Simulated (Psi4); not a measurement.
# PH (SMILES [PH]) at UCAM-B3LYP/STO-3G (sweep point 1)

Aim: the energy change on altering one bond length of PH at UCAM-B3LYP/STO-3G (sweep point 1), from 2 runs. The job is set up through a Python script.

The results are computed with Psi4 1.11.

**What is known from experiment.**

The values here are for the free PH radical in the gas phase and its deuterated form PD, all taken from reference works. For the X ³Σ⁻ ground state, an equilibrium P–H bond length of 1.422 Å is tabulated [2]. Rotational analysis of the emission bands of ³¹P²H gives r₀ = 1.429 Å in the same state and 1.461 Å in the excited A ³Π state [3], so the bond lengthens by 0.032 Å on excitation. The r₀ values are effective lengths for the lowest vibrational level and include zero-point motion, which makes them longer than the equilibrium length by roughly 0.01 Å.

The rotational constants B₀, from the electronic emission spectrum, are 8.412 cm⁻¹ (X ³Σ⁻) and 8.025 cm⁻¹ (A ³Π) for ³¹P¹H, and 4.363 and 4.175 cm⁻¹ for the same two states of ³¹P²H [3]. Deuteration nearly halves B₀ because it almost doubles the reduced mass, while the drop from X to A in both isotopologues reflects the longer bond of the excited state. These constants also refer to the lowest vibrational level, and so lie slightly below the equilibrium constants.

The harmonic frequency ωₑ of the ground state is tabulated as 2380 cm⁻¹ [2], but this is an old value, and later measurements give about 2365 cm⁻¹. The electron affinity of the neutral radical is 1.03 eV [1].

Sources

[1] a printed reference work, on molecular dipole moments, polarizabilities and electron affinities
[2] a printed reference work, on ab initio calculations of small molecule properties
[3] a printed reference work, on spectroscopic constants of diatomic molecules

The runs below aren't set against these values.

### 1 Starting point

PH has 2 atoms, charge 0, and is taken as a triplet. As SMILES, `[PH]`. The shape is that of a GFN2-xTB optimisation.

Bond lengths: P1–H2 1.399 Å.

### 2 The energy at UCAM-B3LYP/STO-3G (sweep point 1)

File hp.py:

```python
import psi4

psi4.set_memory('1600 MB')
psi4.set_num_threads(1)
psi4.set_output_file('output.dat', False)

m = psi4.geometry("""
0 3
P      0.000000     0.000000     0.000000
H      0.000000     0.000000     1.399070
symmetry c1
""")

psi4.set_options({
    'basis': 'STO-3G',
    'reference': 'uks',
    'puream': True,
    'scf_type': 'pk',
    'dft_radial_points': 99,
    'dft_spherical_points': 590,
    'maxiter': 150,
})

E, wfn = psi4.energy('cam-b3lyp', molecule=m, return_wfn=True)
print(f'cam-b3lyp energy: {E:.10f} Eh')
for k, v in sorted(psi4.core.scalar_variables().items()):
    print(f'{k:45s} {v:18.10f}')
```

Launch:

```
$ python hp.py
```

output.dat:

```text
[...]
  Running in c1 symmetry.
[...]
  Nuclear repulsion =    5.673524669995068
[...]
  Multiplicity = 3
[...]
  Nalpha       = 9
  Nbeta        = 7
[...]
    Number of basis functions: 10
[...]
   @UKS iter   1:  -337.96242967816715   -6.35819e-01   4.83498e-03 ADIIS/DIIS
[...]
   @UKS iter   7:  -337.96547775135042   -9.83164e-10   9.40683e-09 DIIS
[...]
   @S^2 Observed:                2.002777562E+00
[...]
    Orbital Energies [Eh]
    ---------------------
    Alpha Occupied:
       1A    -76.055212     2A     -6.266961     3A     -4.390183
       4A     -4.390183     5A     -4.383483     6A     -0.604109
       7A     -0.289238     8A     -0.172479     9A     -0.172479
    Alpha Virtual:
      10A      0.399460
    Beta Occupied:
       1A    -76.043912     2A     -6.250665     3A     -4.374705
       4A     -4.362190     5A     -4.362190     6A     -0.524460
[...]
  @UKS Final Energy:  -337.96547775135042
   => Energetics <=
    Nuclear Repulsion Energy =              5.6735246699950679
    One-Electron Energy =                -481.9266289321134309
    Two-Electron Energy =                 156.3295518497056662
    DFT Exchange-Correlation Energy =     -18.0419253389376983
    Empirical Dispersion Energy =           0.0000000000000000
    VV10 Nonlocal Energy =                  0.0000000000000000
    Total Energy =                       -337.9654777513504200
[...]
 Multipole Moments:
 ------------------------------------------------------------------------------------
     Multipole            Electronic (a.u.)      Nuclear  (a.u.)        Total (a.u.)
 ------------------------------------------------------------------------------------
 L = 1.  Multiply by 2.5417464519 to convert [e a0] to [Debye]
 Dipole X            :         -0.0000000            0.0000000           -0.0000000
 Dipole Y            :         -0.0000000            0.0000000           -0.0000000
 Dipole Z            :         -1.1892503            1.3108184            0.1215681
 Magnitude           :                                                    0.1215681
[...]
```

The script printed:

```text
cam-b3lyp energy: -337.9654777514 Eh
CURRENT ENERGY                                   -337.9654777514
CURRENT REFERENCE ENERGY                         -337.9654777514
DD SOLVATION ENERGY                                 0.0000000000
DFT FUNCTIONAL TOTAL ENERGY                      -337.9654777514
DFT TOTAL ENERGY                                 -337.9654777514
DFT VV10 ENERGY                                     0.0000000000
DFT XC ENERGY                                     -18.0419253389
GRID ELECTRONS ALPHA                                8.9999999993
GRID ELECTRONS BETA                                 6.9999999993
GRID ELECTRONS TOTAL                               15.9999999986
NUCLEAR REPULSION ENERGY                            5.6735246700
ONE-ELECTRON ENERGY                              -481.9266289321
PCM POLARIZATION ENERGY                             0.0000000000
PE ENERGY                                           0.0000000000
SCF ITERATION ENERGY                             -337.9654777514
SCF ITERATIONS                                      7.0000000000
SCF TOTAL ENERGY                                 -337.9654777514
TWO-ELECTRON ENERGY                               156.3295518497
XC GRID RADIAL POINTS                              99.0000000000
XC GRID SPHERICAL POINTS                          590.0000000000
XC GRID TOTAL POINTS                           107140.0000000000
```

It took 1.6 s on 1 thread of AMD EPYC 9R45 (Zen 5), shared host; peak memory 0.22 GiB.

### 3 The distorted shape at the same level

File calc.py:

```python
import psi4

psi4.set_memory('1600 MB')
psi4.set_num_threads(1)
psi4.core.set_output_file('hp.out', False)

mol = psi4.geometry("""
0 3
P      0.000000     0.000000    -0.279830
H      0.000000     0.000000     1.399070
symmetry c1
""")

psi4.set_options({
    'basis': 'STO-3G',
    'reference': 'uks',
    'puream': True,
    'scf_type': 'pk',
    'dft_radial_points': 99,
    'dft_spherical_points': 590,
    'maxiter': 150,
})

E = psi4.energy("cam-b3lyp")
print(f'total energy {E:.8f} hartree = {E * 27.211386:.5f} eV')
```

Launch:

```
$ python calc.py
```

hp.out:

```text
[...]
  Running in c1 symmetry.
[...]
  Nuclear repulsion =    4.727892167520400
[...]
  Multiplicity = 3
[...]
  Nalpha       = 9
  Nbeta        = 7
[...]
    Number of basis functions: 10
[...]
   @UKS iter   1:  -337.94017674296634   -7.12012e-01   3.30521e-03 ADIIS/DIIS
[...]
   @UKS iter   7:  -337.94206342995096   -9.76848e-09   4.71816e-08 DIIS
[...]
   @S^2 Observed:                2.008122802E+00
[...]
    Orbital Energies [Eh]
    ---------------------
    Alpha Occupied:
       1A    -76.064051     2A     -6.274305     3A     -4.397882
       4A     -4.397882     5A     -4.391617     6A     -0.574693
       7A     -0.262244     8A     -0.175002     9A     -0.175002
    Alpha Virtual:
      10A      0.268507
    Beta Occupied:
       1A    -76.052572     2A     -6.257799     3A     -4.381782
       4A     -4.369820     5A     -4.369820     6A     -0.480830
[...]
  @UKS Final Energy:  -337.94206342995096
   => Energetics <=
    Nuclear Repulsion Energy =              4.7278921675204000
    One-Electron Energy =                -480.0353794283229263
    Two-Electron Energy =                 155.3774740214670373
    DFT Exchange-Correlation Energy =     -18.0120501906154082
    Empirical Dispersion Energy =           0.0000000000000000
    VV10 Nonlocal Energy =                  0.0000000000000000
    Total Energy =                       -337.9420634299509061
[...]
 Multipole Moments:
 ------------------------------------------------------------------------------------
     Multipole            Electronic (a.u.)      Nuclear  (a.u.)        Total (a.u.)
 ------------------------------------------------------------------------------------
 L = 1.  Multiply by 2.5417464519 to convert [e a0] to [Debye]
 Dipole X            :          0.0000000            0.0000000            0.0000000
 Dipole Y            :         -0.0000000            0.0000000           -0.0000000
 Dipole Z            :         -1.6455644            1.5729971           -0.0725674
 Magnitude           :                                                    0.0725674
[...]
```

On the terminal:

```text
total energy -337.94206343 hartree = -9195.87193 eV
```

It took 1.6 s on 1 thread of AMD EPYC 9R45 (Zen 5), shared host; peak memory 0.22 GiB.

### 4 Summary of results

At UCAM-B3LYP/STO-3G (sweep point 1):

| quantity | value |
| --- | --- |
| first shape: total energy | -337.96548 Eh |
| first shape: dipole moment | 0.31 D |
| first shape: HOMO energy (highest over α and β) | -4.69 eV |
| first shape: LUMO energy (lowest over α and β) | 3.57 eV |
| first shape: ⟨S²⟩ | 2.003 |
| distorted shape: total energy | -337.94206 Eh |
| distorted shape: dipole moment | 0.18 D |
| distorted shape: HOMO energy (highest over α and β) | -4.76 eV |
| distorted shape: LUMO energy (lowest over α and β) | 3.52 eV |
| distorted shape: ⟨S²⟩ | 2.008 |
| energy change with the P1–H2 bond stretched from 1.399 to 1.679 Å | 0.637 eV |

With the P1–H2 bond stretched from 1.399 to 1.679 Å the energy rises by 0.64 eV (61.5 kJ/mol). The first shape isn't relaxed at this level, so the change isn't measured from a minimum. The minimal basis adds a large error of its own.
